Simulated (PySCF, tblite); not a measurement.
# CO2: fragmentation of the cation, part 2 of 2

tblite 0.8.0 and PySCF 2.14.0. Atoms count from 0.

## 15. Single point (CO₂): r2SCAN-D3(BJ)/def2-SVPD

Geometry: PBE0-D3(BJ)/def2-SVP.

Job settings and geometry (Å):

```
{"job": {"kind": "sp", "xc": "r2SCAN", "basis": "def2-SVPD", "d3": "d3bj", "grid": 3}, "charge": 0, "multiplicity": 1}
O     -1.150141     0.163743    -0.012205
C      0.007499     0.102015    -0.008349
O      1.165122     0.040287    -0.004493
```

Standard output:

```text
coarse grid: 15544 points
cycle   1  E = -188.2363183090  dE =  6.093e-01  |g| = 8.367e-01  |ddm| = 2.452e+00
cycle   2  E = -187.8588330612  dE =  3.775e-01  |g| = 1.652e+00  |ddm| = 1.817e+00
cycle   3  E = -188.3637667018  dE = -5.049e-01  |g| = 4.903e-02  |ddm| = 1.283e+00
cycle   4  E = -188.3643025966  dE = -5.359e-04  |g| = 1.800e-02  |ddm| = 7.752e-02
cycle   5  E = -188.3643730351  dE = -7.044e-05  |g| = 1.990e-03  |ddm| = 1.710e-02
cycle   6  E = -188.3643736372  dE = -6.021e-07  |g| = 5.997e-04  |ddm| = 1.372e-03
final grid: 42288 points
cycle   7  E = -188.3643415714  dE =  1.326e-06  |g| = 3.551e-03  |ddm| = 7.800e-03
cycle   8  E = -188.3643324263  dE =  9.145e-06  |g| = 7.823e-03  |ddm| = 7.933e-03
cycle   9  E = -188.3643434682  dE = -1.104e-05  |g| = 1.368e-03  |ddm| = 5.763e-03
cycle  10  E = -188.3643438266  dE = -3.584e-07  |g| = 2.126e-04  |ddm| = 1.040e-03
cycle  11  E = -188.3643438362  dE = -9.623e-09  |g| = 1.407e-06  |ddm| = 1.719e-04
converged SCF energy = -188.3643438362
```

Run time: 1.6 s. Hardware: 1 thread of Arm Neoverse V1, shared host.

## 16. Single point (CO₂+ (doublet)): r2SCAN-D3(BJ)/def2-SVPD

Geometry: PBE0-D3(BJ)/def2-SVP, that of another charge or spin state.

Job settings and geometry (Å):

```
{"job": {"kind": "sp", "xc": "r2SCAN", "basis": "def2-SVPD", "d3": "d3bj", "grid": 3}, "charge": 1, "multiplicity": 2}
O     -1.150141     0.163743    -0.012205
C      0.007499     0.102015    -0.008349
O      1.165122     0.040287    -0.004493
```

Standard output:

```text
final grid: 42288 points
cycle   1  E = -187.7923093057  dE =  8.197e-03  |g| = 4.256e-01  |ddm| = 5.939e-01
cycle   2  E = -187.6436934933  dE =  1.486e-01  |g| = 7.586e-01  |ddm| = 8.958e-01
cycle   3  E = -187.8544783929  dE = -2.108e-01  |g| = 6.654e-02  |ddm| = 6.136e-01
cycle   4  E = -187.8565563155  dE = -2.078e-03  |g| = 6.685e-03  |ddm| = 7.023e-02
cycle   5  E = -187.8566118608  dE = -5.555e-05  |g| = 3.233e-03  |ddm| = 1.193e-02
cycle   6  E = -187.8565993312  dE =  1.253e-05  |g| = 7.406e-03  |ddm| = 7.954e-03
cycle   7  E = -187.8566238169  dE = -2.449e-05  |g| = 5.613e-04  |ddm| = 5.506e-03
cycle   8  E = -187.8566240564  dE = -2.395e-07  |g| = 1.018e-04  |ddm| = 9.276e-04
cycle   9  E = -187.8566240662  dE = -9.761e-09  |g| = 2.413e-05  |ddm| = 1.831e-04
converged SCF energy = -187.8566240662
```

It took 2.7 s on 1 thread of Arm Neoverse V1, shared host.

## 17. Single point (CO₂): r2SCAN-D3(BJ)/def2-SVPD

Geometry: PBE0-D3(BJ)/def2-SVP, that of another charge or spin state.

Job settings and geometry (Å):

```
{"job": {"kind": "sp", "xc": "r2SCAN", "basis": "def2-SVPD", "d3": "d3bj", "grid": 3}, "charge": 0, "multiplicity": 1}
O     -1.153388     0.163063    -0.024647
C      0.015145     0.100317    -0.016766
O      1.183661     0.037579    -0.008886
```

Standard output:

```text
coarse grid: 15544 points
cycle   1  E = -188.2321031436  dE =  5.749e-01  |g| = 8.457e-01  |ddm| = 2.416e+00
cycle   2  E = -187.8144275625  dE =  4.177e-01  |g| = 1.716e+00  |ddm| = 1.861e+00
cycle   3  E = -188.3637937511  dE = -5.494e-01  |g| = 4.788e-02  |ddm| = 1.325e+00
cycle   4  E = -188.3643030848  dE = -5.093e-04  |g| = 1.878e-02  |ddm| = 7.820e-02
cycle   5  E = -188.3643805401  dE = -7.746e-05  |g| = 2.192e-03  |ddm| = 1.794e-02
cycle   6  E = -188.3643812617  dE = -7.216e-07  |g| = 6.998e-04  |ddm| = 1.446e-03
final grid: 42288 points
cycle   7  E = -188.3643389100  dE =  1.689e-06  |g| = 3.841e-03  |ddm| = 7.918e-03
cycle   8  E = -188.3643264820  dE =  1.243e-05  |g| = 8.941e-03  |ddm| = 8.818e-03
cycle   9  E = -188.3643411102  dE = -1.463e-05  |g| = 1.571e-03  |ddm| = 6.551e-03
cycle  10  E = -188.3643415850  dE = -4.748e-07  |g| = 2.143e-04  |ddm| = 1.172e-03
cycle  11  E = -188.3643415949  dE = -9.919e-09  |g| = 1.368e-06  |ddm| = 1.758e-04
converged SCF energy = -188.3643415949
```

It took 1.6 s on 1 thread of Arm Neoverse V1, shared host.

## 18. Single point (CO2+ (doublet), O=C=[O+]): r2SCAN-D3(BJ)/def2-SVPD

Geometry: PBE0-D3(BJ)/def2-SVP.

Job settings and geometry (Å):

```
{"job": {"kind": "sp", "xc": "r2SCAN", "basis": "def2-SVPD", "d3": "d3bj", "grid": 3}, "charge": 1, "multiplicity": 2}
O     -1.153388     0.163063    -0.024647
C      0.015145     0.100317    -0.016766
O      1.183661     0.037579    -0.008886
```

Standard output:

```text
final grid: 42288 points
cycle   1  E = -187.7898479235  dE =  1.148e-02  |g| = 4.352e-01  |ddm| = 5.959e-01
cycle   2  E = -187.6190591361  dE =  1.708e-01  |g| = 7.996e-01  |ddm| = 9.224e-01
cycle   3  E = -187.8552377904  dE = -2.362e-01  |g| = 6.849e-02  |ddm| = 6.398e-01
cycle   4  E = -187.8574665474  dE = -2.229e-03  |g| = 7.163e-03  |ddm| = 7.261e-02
cycle   5  E = -187.8575288787  dE = -6.233e-05  |g| = 3.590e-03  |ddm| = 1.255e-02
cycle   6  E = -187.8575127572  dE =  1.612e-05  |g| = 8.267e-03  |ddm| = 8.719e-03
cycle   7  E = -187.8575436154  dE = -3.086e-05  |g| = 6.208e-04  |ddm| = 6.200e-03
cycle   8  E = -187.8575439308  dE = -3.154e-07  |g| = 1.180e-04  |ddm| = 1.092e-03
cycle   9  E = -187.8575439447  dE = -1.387e-08  |g| = 2.987e-05  |ddm| = 2.294e-04
cycle  10  E = -187.8575439467  dE = -1.953e-09  |g| = 1.294e-05  |ddm| = 1.219e-04
converged SCF energy = -187.8575439467
```

Run time: 2.9 s. Hardware: 1 thread of Arm Neoverse V1, shared host.

## 19. Fragmentation of the cation: r2SCAN-D3(BJ)/def2-SVPD

This step combines the energies above: geometries from PBE0-D3(BJ)/def2-SVP, zero-point and thermal terms from PBE0-D3(BJ)/def2-SVP.

Job settings and geometry (Å):

```
{"job": {"kind": "ms", "cap": 8, "geom": {"xc": "PBE0", "basis": "def2-SVP", "d3": "d3bj", "grid": 1}, "hess": 1, "level": {"xc": "r2SCAN", "basis": "def2-SVPD", "d3": "d3bj", "grid": 3}}, "charge": 0, "multiplicity": 1}
O     -1.150141     0.163743    -0.012205
C      0.007499     0.102015    -0.008349
O      1.165122     0.040287    -0.004493
```

Standard output:

```text
fragmentation thresholds of the radical cation, r2SCAN-D3(BJ)/def2-SVPD // PBE0-D3(BJ)/def2-SVP
```

It took 9 s on 1 thread of Arm Neoverse V1, shared host.

In short:

```csv
quantity,value
vertical ionisation,13.82 eV
adiabatic ionisation,13.70 eV
```

No fragmentation channel was computed in this job.

## 20. Single point (CO₂): wB97M-D3(BJ)/def2-TZVP

Geometry: PBE0-D3(BJ)/def2-SVP.

Job settings and geometry (Å):

```
{"job": {"kind": "sp", "xc": "wB97M", "basis": "def2-TZVP", "d3": "d3bj", "grid": 3}, "charge": 0, "multiplicity": 1}
O     -1.150141     0.163743    -0.012205
C      0.007499     0.102015    -0.008349
O      1.165122     0.040287    -0.004493
```

Standard output:

```text
coarse grid: 15544 points
cycle   1  E = -188.5658212452  dE =  6.320e-01  |g| = 8.902e-01  |ddm| = 1.771e+00
cycle   2  E = -188.5109919277  dE =  5.483e-02  |g| = 1.140e+00  |ddm| = 8.313e-01
cycle   3  E = -188.7162517938  dE = -2.053e-01  |g| = 3.856e-02  |ddm| = 4.246e-01
cycle   4  E = -188.7165248505  dE = -2.731e-04  |g| = 1.183e-02  |ddm| = 2.743e-02
cycle   5  E = -188.7165573541  dE = -3.250e-05  |g| = 2.564e-03  |ddm| = 8.321e-03
cycle   6  E = -188.7165594710  dE = -2.117e-06  |g| = 4.269e-04  |ddm| = 2.600e-03
final grid: 42288 points
cycle   7  E = -188.7165492319  dE = -9.372e-08  |g| = 1.934e-04  |ddm| = 6.195e-04
cycle   8  E = -188.7165492407  dE = -8.787e-09  |g| = 1.528e-04  |ddm| = 2.135e-04
cycle   9  E = -188.7165492441  dE = -3.368e-09  |g| = 4.771e-05  |ddm| = 7.478e-05
converged SCF energy = -188.7165492441
```

Run time: 1.5 s. Hardware: 1 thread of Arm Neoverse V1, shared host.

## 21. Single point (CO₂+ (doublet)): wB97M-D3(BJ)/def2-TZVP

Geometry: PBE0-D3(BJ)/def2-SVP, that of another charge or spin state.

Job settings and geometry (Å):

```
{"job": {"kind": "sp", "xc": "wB97M", "basis": "def2-TZVP", "d3": "d3bj", "grid": 3}, "charge": 1, "multiplicity": 2}
O     -1.150141     0.163743    -0.012205
C      0.007499     0.102015    -0.008349
O      1.165122     0.040287    -0.004493
```

Standard output:

```text
final grid: 42288 points
cycle   1  E = -188.1829049862  dE = -3.113e-02  |g| = 2.845e-01  |ddm| = 2.962e-01
cycle   2  E = -188.1808895668  dE =  2.015e-03  |g| = 2.901e-01  |ddm| = 2.188e-01
cycle   3  E = -188.2066941448  dE = -2.580e-02  |g| = 2.648e-02  |ddm| = 1.165e-01
cycle   4  E = -188.2070957343  dE = -4.016e-04  |g| = 8.010e-03  |ddm| = 1.692e-02
cycle   5  E = -188.2072281835  dE = -1.324e-04  |g| = 1.651e-03  |ddm| = 1.352e-02
cycle   6  E = -188.2072337943  dE = -5.611e-06  |g| = 3.710e-04  |ddm| = 3.205e-03
cycle   7  E = -188.2072339794  dE = -1.851e-07  |g| = 2.654e-04  |ddm| = 5.356e-04
cycle   8  E = -188.2072340132  dE = -3.383e-08  |g| = 1.230e-04  |ddm| = 1.743e-04
cycle   9  E = -188.2072340236  dE = -1.042e-08  |g| = 1.340e-05  |ddm| = 1.075e-04
cycle  10  E = -188.2072340239  dE = -2.774e-10  |g| = 2.496e-06  |ddm| = 2.055e-05
converged SCF energy = -188.2072340239
```

Run time: 3.8 s. Hardware: 1 thread of Arm Neoverse V1, shared host.

## 22. Single point (CO₂): wB97M-D3(BJ)/def2-TZVP

Geometry: PBE0-D3(BJ)/def2-SVP, that of another charge or spin state.

Job settings and geometry (Å):

```
{"job": {"kind": "sp", "xc": "wB97M", "basis": "def2-TZVP", "d3": "d3bj", "grid": 3}, "charge": 0, "multiplicity": 1}
O     -1.153388     0.163063    -0.024647
C      0.015145     0.100317    -0.016766
O      1.183661     0.037579    -0.008886
```

Standard output:

```text
coarse grid: 15544 points
cycle   1  E = -188.5600869318  dE =  5.873e-01  |g| = 9.005e-01  |ddm| = 1.754e+00
cycle   2  E = -188.4946557751  dE =  6.543e-02  |g| = 1.178e+00  |ddm| = 8.528e-01
cycle   3  E = -188.7156478769  dE = -2.210e-01  |g| = 3.991e-02  |ddm| = 4.396e-01
cycle   4  E = -188.7159374052  dE = -2.895e-04  |g| = 1.242e-02  |ddm| = 2.789e-02
cycle   5  E = -188.7159731778  dE = -3.577e-05  |g| = 2.690e-03  |ddm| = 8.623e-03
cycle   6  E = -188.7159755761  dE = -2.398e-06  |g| = 4.506e-04  |ddm| = 2.739e-03
final grid: 42288 points
cycle   7  E = -188.7159690530  dE = -1.035e-07  |g| = 2.004e-04  |ddm| = 6.238e-04
cycle   8  E = -188.7159690630  dE = -9.967e-09  |g| = 1.562e-04  |ddm| = 2.222e-04
cycle   9  E = -188.7159690665  dE = -3.528e-09  |g| = 5.416e-05  |ddm| = 7.922e-05
converged SCF energy = -188.7159690665
```

Run time: 1.5 s. Hardware: 1 thread of Arm Neoverse V1, shared host.

## 23. Single point (CO2+ (doublet), O=C=[O+]): wB97M-D3(BJ)/def2-TZVP

Geometry: PBE0-D3(BJ)/def2-SVP.

Job settings and geometry (Å):

```
{"job": {"kind": "sp", "xc": "wB97M", "basis": "def2-TZVP", "d3": "d3bj", "grid": 3}, "charge": 1, "multiplicity": 2}
O     -1.153388     0.163063    -0.024647
C      0.015145     0.100317    -0.016766
O      1.183661     0.037579    -0.008886
```

Standard output:

```text
final grid: 42288 points
cycle   1  E = -188.1822960994  dE = -3.031e-02  |g| = 2.888e-01  |ddm| = 2.961e-01
cycle   2  E = -188.1789148315  dE =  3.381e-03  |g| = 3.013e-01  |ddm| = 2.245e-01
cycle   3  E = -188.2070025495  dE = -2.809e-02  |g| = 2.712e-02  |ddm| = 1.212e-01
cycle   4  E = -188.2074339736  dE = -4.314e-04  |g| = 8.339e-03  |ddm| = 1.738e-02
cycle   5  E = -188.2075820146  dE = -1.480e-04  |g| = 1.766e-03  |ddm| = 1.436e-02
cycle   6  E = -188.2075886507  dE = -6.636e-06  |g| = 4.218e-04  |ddm| = 3.503e-03
cycle   7  E = -188.2075888592  dE = -2.085e-07  |g| = 3.689e-04  |ddm| = 5.810e-04
cycle   8  E = -188.2075889239  dE = -6.474e-08  |g| = 1.174e-04  |ddm| = 2.190e-04
cycle   9  E = -188.2075889365  dE = -1.257e-08  |g| = 1.493e-05  |ddm| = 1.278e-04
cycle  10  E = -188.2075889368  dE = -3.600e-10  |g| = 2.831e-06  |ddm| = 2.342e-05
converged SCF energy = -188.2075889368
```

It took 3.8 s on 1 thread of Arm Neoverse V1, shared host.

## 24. Fragmentation of the cation: wB97M-D3(BJ)/def2-TZVP

This step combines the energies above: geometries from PBE0-D3(BJ)/def2-SVP, zero-point and thermal terms from PBE0-D3(BJ)/def2-SVP.

Job settings and geometry (Å):

```
{"job": {"kind": "ms", "cap": 8, "geom": {"xc": "PBE0", "basis": "def2-SVP", "d3": "d3bj", "grid": 1}, "hess": 1, "level": {"xc": "wB97M", "basis": "def2-TZVP", "d3": "d3bj", "grid": 3}}, "charge": 0, "multiplicity": 1}
O     -1.150141     0.163743    -0.012205
C      0.007499     0.102015    -0.008349
O      1.165122     0.040287    -0.004493
```

Standard output:

```text
fragmentation thresholds of the radical cation, wB97M-D3(BJ)/def2-TZVP // PBE0-D3(BJ)/def2-SVP
```

Run time: 11 s. Hardware: 1 thread of Arm Neoverse V1, shared host.

From this job:

```
            quantity     value
 vertical ionisation  13.86 eV
adiabatic ionisation  13.76 eV
```

No fragmentation channel was computed in this job.

## 25. What came out

What follows sums up all 2 parts.

```
                                               quantity                   value
              strongest single infrared mode (GFN2-xTB)  2595 cm⁻¹, 1047 km/mol
                           zero-point energy (GFN2-xTB)            7.5 kcal/mol
                                            point group                   Dinfh
                   rotational constants (main isotopes)        11.76, 11.76 GHz
  vertical ionisation (step 14, wB97X-D3(BJ)/def2-TZVP)                13.88 eV
 adiabatic ionisation (step 14, wB97X-D3(BJ)/def2-TZVP)                13.78 eV
 vertical ionisation (step 19, r2SCAN-D3(BJ)/def2-SVPD)                13.82 eV
adiabatic ionisation (step 19, r2SCAN-D3(BJ)/def2-SVPD)                13.70 eV
  vertical ionisation (step 24, wB97M-D3(BJ)/def2-TZVP)                13.86 eV
 adiabatic ionisation (step 24, wB97M-D3(BJ)/def2-TZVP)                13.76 eV
```

In words: All 4 modes are real, so the xTB geometry is a minimum. The strongest single mode, at 2595 cm⁻¹, moves mainly C1. Unscaled tight-binding wavenumbers are off by several per cent, some by more. Its intensities can rank the bands wrongly. Relaxing lowered the energy by 0.030 eV in 2 steps; the close pair that moved most is C1–O2, from 1.144 to 1.159 Å (PBE0/def2-SVP).

Measured vertical value: 13.8 eV (a printed reference work, monograph); the calculated vertical value at wB97X-D3(BJ)/def2-TZVP, 13.88 eV, differs by +0.08 eV.
